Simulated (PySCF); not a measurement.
**RbF (SMILES [F][Rb]): B3LYP/SBKJC (core potential)**

What is the vertical ionisation energy of RbF at B3LYP/SBKJC (core potential)? Input form: a Python script.

The calculation is run with PySCF 2.14.0.

5 further runs of the same task are left out: 5 set aside as unsound or not needed.

**What is known from experiment.**

Rubidium fluoride, RbF, as a free gas-phase molecule

The free RbF molecule is a strongly ionic diatomic, close to Rb⁺F⁻, with a compiled equilibrium bond length Re of 227.0 pm [1]. As an equilibrium distance, this compares directly with the minimum of a calculated potential curve.

The charge separation shows in the electric dipole moment, given in reference works as 28.53 × 10⁻³⁰ C m [1] and 8.55 D [2], which are the same within rounding.

The stretching frequency is 373.3 cm⁻¹ [1]. The source calls it the fundamental, but it is probably the harmonic constant ωe, which compares directly with the harmonic frequency of a static calculation. The true fundamental would then lie roughly 4 cm⁻¹ lower, because of anharmonicity.

For breaking the bond, the compiled energies differ. One is 485 kJ/mol, given as De for dissociation to neutral atoms [1]; the others are 119.5 kcal/mol [4] and 120 kcal/mol [3], some 15 to 17 kJ/mol higher. The zero-point energy of the molecule, about 2 kJ/mol, cannot explain that gap, since it would make De the higher value, not the lower.

The enthalpy of formation of the gas from the elements is −77.7 kcal/mol at 298.15 K, an old compiled value [5]. Combined with the well-known formation enthalpies of the gaseous atoms, it implies a bond energy closer to the lower of the dissociation energies above.

Sources

[1] a printed reference work, on ionic bonding in gas-phase alkali halide molecules
[2] a printed reference work, on bond lengths and dipole moments of small molecules
[3] a printed reference work, on flame atomization and dissociation of metal compounds
[4] a printed reference work, on bond lengths and energies of heteronuclear diatomics
[5] a printed reference work, on thermodynamic tables of gaseous halides and elements

This is context; the session makes no direct comparison.

### 1 Starting point

RbF: 2 atoms, total charge 0, spin state singlet. As SMILES, `[F][Rb]`. Geometry: a GFN2-xTB relaxation, a rough one for these elements and not checked as a minimum.

Bond lengths: F1–Rb2 2.198 Å.

### 2 A single-point energy at B3LYP/SBKJC (core potential)

input.py

```python
# RbF
from pyscf import gto, dft

molecule = gto.Mole()
molecule.atom = '''
F    0.000000   0.000000   0.000000
Rb   0.000000   0.000000   2.197590
'''
molecule.spin = 0
molecule.max_memory = 1860
molecule.basis = 'sbkjc'
molecule.ecp = {'F': 'sbkjc', 'Rb': 'sbkjc'}
molecule.verbose = 3
molecule.build()

myscf = dft.RKS(molecule, xc='b3lyp')
myscf.grids.level = 5
myscf.conv_tol = 1e-10
myscf.kernel()
if not myscf.converged:
    myscf = myscf.newton().run(myscf.mo_coeff, myscf.mo_occ)

energy = myscf.e_tot
print('Final energy', energy)
```

The run is started by

```
$ OMP_NUM_THREADS=1 python input.py
```

What it wrote:

```text
converged SCF energy = -24.4196428747934
Final energy -24.419642874793375
```

Wall time 1.4 s (1 thread of Arm Neoverse V1, shared host); peak memory 0.16 GiB.

### 3 The doublet cation at the same level

calc.py

```python
from pyscf import gto, dft

mol = gto.Mole()
mol.atom = '''
F      0.000000     0.000000     0.000000
Rb     0.000000     0.000000     2.197590
'''
mol.charge = 1
mol.verbose = 3
mol.ecp = 'sbkjc'
mol.basis = 'sbkjc'
mol.spin = 1
mol.max_memory = 1860
mol.build()

mf = dft.UKS(mol)
mf.xc = 'b3lyp'
mf.grids.level = 5
mf.conv_tol = 1e-10
mf.kernel()
if not mf.converged:
    mf = mf.newton().run(mf.mo_coeff, mf.mo_occ)

etot = mf.e_tot
print('Final energy', etot)
```

The run is started by

```
$ OMP_NUM_THREADS=1 python calc.py
```

What it wrote:

```text
WARN: HOMO -0.0549965827094472 >= LUMO -0.0549965827094466

converged SCF energy = -24.0970726665492  <S^2> = 0.7505698  2S+1 = 2.0005697
Final energy -24.097072666549195
```

Run time: 2.4 s. Hardware: 1 thread of Arm Neoverse V1, shared host; peak memory 0.17 GiB.

### 4 Summary of results

At B3LYP/SBKJC (core potential):

| quantity | value |
| --- | --- |
| singlet RbF: total energy | -24.41964 Eh |
| singlet RbF: dipole moment | 9.91 D |
| singlet RbF: HOMO energy | -4.58 eV |
| singlet RbF: LUMO energy | -1.11 eV |
| singlet RbF: HOMO–LUMO gap | 3.47 eV |
| doublet cation: total energy | -24.09707 Eh |
| doublet cation: HOMO energy (highest over α and β) | -18.25 eV |
| doublet cation: LUMO energy (lowest over α and β) | -13.34 eV |
| doublet cation: ⟨S²⟩ | 0.751 |
| vertical ionisation energy (to the doublet cation) | 8.778 eV |

What this shows: The vertical ionisation energy comes to 8.78 eV (847 kJ/mol). −ε(HOMO) before ionisation, 4.58 eV, is 4.20 eV below this ionisation energy.
